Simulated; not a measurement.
# doublet [B2]+ at 6 levels

We compute a comparison of 6 runs (UHF/6-31G, U-r2SCAN/3-21G, UCAM-B3LYP/6-31G, USVWN5/6-31G, UCCSDT(Q)/6-31G, UCCSD/3-21G) of doublet [B2]+. 

The calculation is run with an electronic-structure code.

45 further runs of the same task are left out: 2 that didn't finish, 43 set aside as unsound or not needed.

**Experimental background.**

Diboron, B₂: measured properties of the free molecule

The values refer to gaseous B₂ in its triplet ground state, X ³Σg⁻, and all are taken from reference works. The bond length is given as 1.59 Å [1] and, for the equilibrium distance, as 1.589 Å [2]; the two agree to within rounding. The rotational constant Bₑ, from electronic spectroscopy, is 1.212 cm⁻¹ [4]. With the mass of ¹¹B it corresponds to the same bond length, so it is best compared with a calculation for ¹¹B₂. The harmonic stretching wavenumber ωₑ is 1051.3 cm⁻¹, also from electronic spectroscopy [4], and appears elsewhere as 1051 cm⁻¹ [3]. Anharmonicity has been removed from it, so its counterpart is a computed harmonic wavenumber, not a computed fundamental.

The bond strength is known much less closely. A bond enthalpy of 290 kJ/mol is given for B₂ → 2 B [5], a rounded textbook figure. Two older values are a dissociation energy of 3.0 ± 0.5 eV [1], which is also about 290 kJ/mol, and a D₀ of 276 ± 21 kJ/mol [6]. The three agree within the stated uncertainties, which are too wide to discriminate between calculations of good quality.

Sources

[1] a printed reference work, on molecular orbitals and bonding in diatomic molecules
[2] a printed reference work, on semiempirical orbital calculations compared with observed diatomic molecules
[3] a printed reference work, on vibrational spectra of diatomic molecules
[4] a printed reference work, on spectroscopic constants of diatomic molecules
[5] a printed reference work, on molecular orbitals of second-row diatomic molecules
[6] a printed reference work, on spatial-energy parameters and molecular dissociation energies

This is context; the session makes no direct comparison.

### 1 The structure to begin with

The species is [B2]+ (2 atoms), meant as a doublet with charge +1. As SMILES of the parent species, `B#B`. The coordinates come from a GFN2-xTB relaxation. That shape belongs to the parent species and isn't relaxed for this state.

Bond lengths: B1–B2 1.405 Å.

### 2 A single-point energy at UHF/6-31G (run 1)

input.yaml

```yaml
crystal:
  periodic: [false, false, false]
  atoms:
    - {symbol: B, position_ang: [0.000000, 0.000000, 0.000000]}
    - {symbol: B, position_ang: [0.000000, 0.000000, 1.405120]}
basis:
  gaussian: {orbitals: 6-31G}
total_charge: 1
hamiltonian: {xc: hf}
accuracy: high
magnetization: {spin_polarized: true, initial_magnetization: 1}
```

Launch:

```
$ dft run input.yaml --threads 1 --pin off --max-ram 2610MiB --events-out events.jsonl --progress --plain --runs-dir runs
```

Log:

```text
Warning: RAYON_NUM_THREADS=1 ignored (pool sized by the plan → 1); use --threads N
Functional definition: HF
  name "HF"
  exchange = exact_x
  correlation = 0
403 factors; integrals over basis functions are off by at most 2.8e-9 eV
mean field evaluation 1: about -1324.1779 eV, gradient 4.6e0 eV
mean field evaluation 2: about -1324.1841 eV, gradient 4.6e0 eV
mean field evaluation 4: about -1324.4872 eV, gradient 3.8e-1 eV
mean field evaluation 8: about -1324.4899 eV, gradient 2.1e-2 eV
mean field evaluation 16: about -1324.4895 eV, gradient 2.5e-5 eV
mean field evaluation 32: about -1327.1563 eV, gradient 2.7e-2 eV
mean field evaluation 64: about -1327.1563 eV, gradient 3.7e-4 eV
mean field evaluation 96: about -1326.9020 eV, gradient 1.1e0 eV
mean field evaluation 128: about -1327.0852 eV, gradient 1.3e0 eV
mean field evaluation 160: about -1324.8356 eV, gradient 5.7e-1 eV
mean field evaluation 192: about -1325.6736 eV, gradient 1.1e0 eV
mean field -1327.15627607 eV, -48.7720935668 hartree, gradient 2.0e-8 eV, S^2 1.710614; 13 other end points of the search recorded, 0 dependent functions left out
reference -1327.15627607 eV, -48.7720935668 hartree; 5, 4 occupied and 13, 14 virtual orbitals, 403 factors
Total energy: -1327.15627607 eV, -48.7720935668 hartree
```

Wall time 0.48 s (1 thread of Arm Neoverse N1, shared host).

### 3 A single-point energy at U-r2SCAN/3-21G (run 2)

input.yaml

```yaml
crystal:
  periodic: [false, false, false]
  atoms:
    - symbol: B
      position_ang: [0.000000, 0.000000, 0.000000]
    - symbol: B
      position_ang: [0.000000, 0.000000, 1.405120]
basis:
  gaussian: {orbitals: 3-21G.json}
accuracy: high
magnetization: {spin_polarized: true, initial_magnetization: 1}
hamiltonian: {xc: {name: r2SCAN}}
total_charge: 1
```

The basis set 3-21G is read from a file made from the Basis Set Exchange's data (not shown).

Launch:

```
$ dft run input.yaml --threads 1 --pin off --max-ram 2610MiB --events-out events.jsonl --progress --plain --runs-dir runs
```

Log, shortened:

```text
Warning: RAYON_NUM_THREADS=1 ignored (pool sized by the plan → 1); use --threads N
Functional definition: r2SCAN
  name "r2SCAN"
[...]
383 factors; integrals over basis functions are off by at most 3.4e-9 eV
[...]
mean field -1325.25626628 eV, -48.7022694950 hartree, gradient 1.2e-8 eV, S^2 1.699276; 22 other end points of the search recorded, 0 dependent functions left out
reference -1325.25626735 eV, -48.7022695343 hartree; 5, 4 occupied and 13, 14 virtual orbitals, 383 factors
Total energy: -1325.25626735 eV, -48.7022695343 hartree
```

Run time: 30 s. Hardware: 1 thread of Arm Neoverse N1, shared host; peak memory 0.14 GiB.

Run 3 isn't shown in full; the table further down has it.

### 4 The energy at USVWN5/6-31G (run 4)

in.yaml

```yaml
crystal:
  periodic: [false, false, false]
  atoms:
    - {symbol: B, position_ang: [0.000000, 0.000000, 0.000000]}
    - {symbol: B, position_ang: [0.000000, 0.000000, 1.405120]}
basis:
  gaussian:
    orbitals: 6-31G
hamiltonian:
  xc: {name: SVWN5}
total_charge: 1
accuracy: high
magnetization:
  spin_polarized: true
  initial_magnetization: 1
```

Launch:

```
$ dft run in.yaml --threads 1 --pin off --max-ram 2610MiB --events-out events.jsonl --progress --plain --runs-dir runs
```

Log, shortened:

```text
Warning: RAYON_NUM_THREADS=1 ignored (pool sized by the plan → 1); use --threads N
Functional definition: SVWN5
  name "SVWN5"
[...]
403 factors; integrals over basis functions are off by at most 2.8e-9 eV
[...]
mean field -1317.66322567 eV, -48.4232303990 hartree, gradient 1.7e-8 eV, S^2 1.616418; 22 other end points of the search recorded, 0 dependent functions left out
reference -1317.66322758 eV, -48.4232304692 hartree; 5, 4 occupied and 13, 14 virtual orbitals, 403 factors
Total energy: -1317.66322758 eV, -48.4232304692 hartree
```

It took 4.2 s on 1 thread of Arm Neoverse N1, shared host.

Run 5 isn't shown in full; the table further down has it.

### 5 The energy at UCCSD/3-21G (run 6)

run.yaml

```yaml
crystal:
  periodic: [false, false, false]
  atoms:
    - {symbol: B, position_ang: [0.000000, 0.000000, 0.000000]}
    - {symbol: B, position_ang: [0.000000, 0.000000, 1.405120]}
basis:
  gaussian: {orbitals: 3-21G.json}
total_charge: 1
magnetization: {spin_polarized: true, initial_magnetization: 1}
correlation: {method: ccsd, frozen_orbitals: {B: 1}}
accuracy: high
scf: {omitted_lower_state_checks: [cluster_reference, increment]}
```

The basis set 3-21G is read from a file made from the Basis Set Exchange's data (not shown).

Launch:

```
$ dft run run.yaml --threads 1 --pin off --max-ram 2610MiB --events-out events.jsonl --progress --plain --runs-dir runs
```

Log:

```text
Warning: RAYON_NUM_THREADS=1 ignored (pool sized by the plan → 1); use --threads N
[... 20 lines left out ...]
2 core orbitals not correlated: weight in the atoms' cores, before any rotation towards them, 1.000 or more for the frozen orbitals, at most 0.000 for the correlated occupied ones
[... 40 lines left out ...]
Total energy: -1321.31897446 eV, -48.5575766892 hartree
Checks for a lower state left out: cluster_reference, increment
```

It took 0.79 s on 1 thread of Arm Neoverse N1, shared host.

### 6 Overview of the runs

```csv
run,level,frozen core orbitals,energy (Eh),⟨S²⟩,wall time
1,UHF/6-31G,–,-48.772094,1.711,0.48 s
2,U-r2SCAN/3-21G,–,-48.702270,1.699,30 s
3,UCAM-B3LYP/6-31G,–,-48.969666,1.630,9.6 s
4,USVWN5/6-31G,–,-48.423230,1.616,4.2 s
5,UCCSDT(Q)/6-31G,2,-48.836828,1.711,2.6 s
6,UCCSD/3-21G,2,-48.557577,1.711,0.79 s
```

### 7 Outcome

```
                                          quantity         value
                               run 6: total energy  -48.55758 Eh
run 6: correlation energy (2 core orbitals frozen)     -58.3 mEh
          run 6: ⟨S²⟩ of the reference determinant         1.711
                              run 6: T1 diagnostic         0.042
```

In words: Totals of different functionals can't be ranked against each other. Spin contamination of the reference: run 6 ⟨S²⟩ = 1.71, run 1 ⟨S²⟩ = 1.71, run 5 ⟨S²⟩ = 1.71, run 2 ⟨S²⟩ = 1.70, run 3 ⟨S²⟩ = 1.63, run 4 ⟨S²⟩ = 1.62. Where it is this large, the reference is a mixture of spin states, and values that rest on it are in doubt. All runs together took 48 s, the longest 30 s.
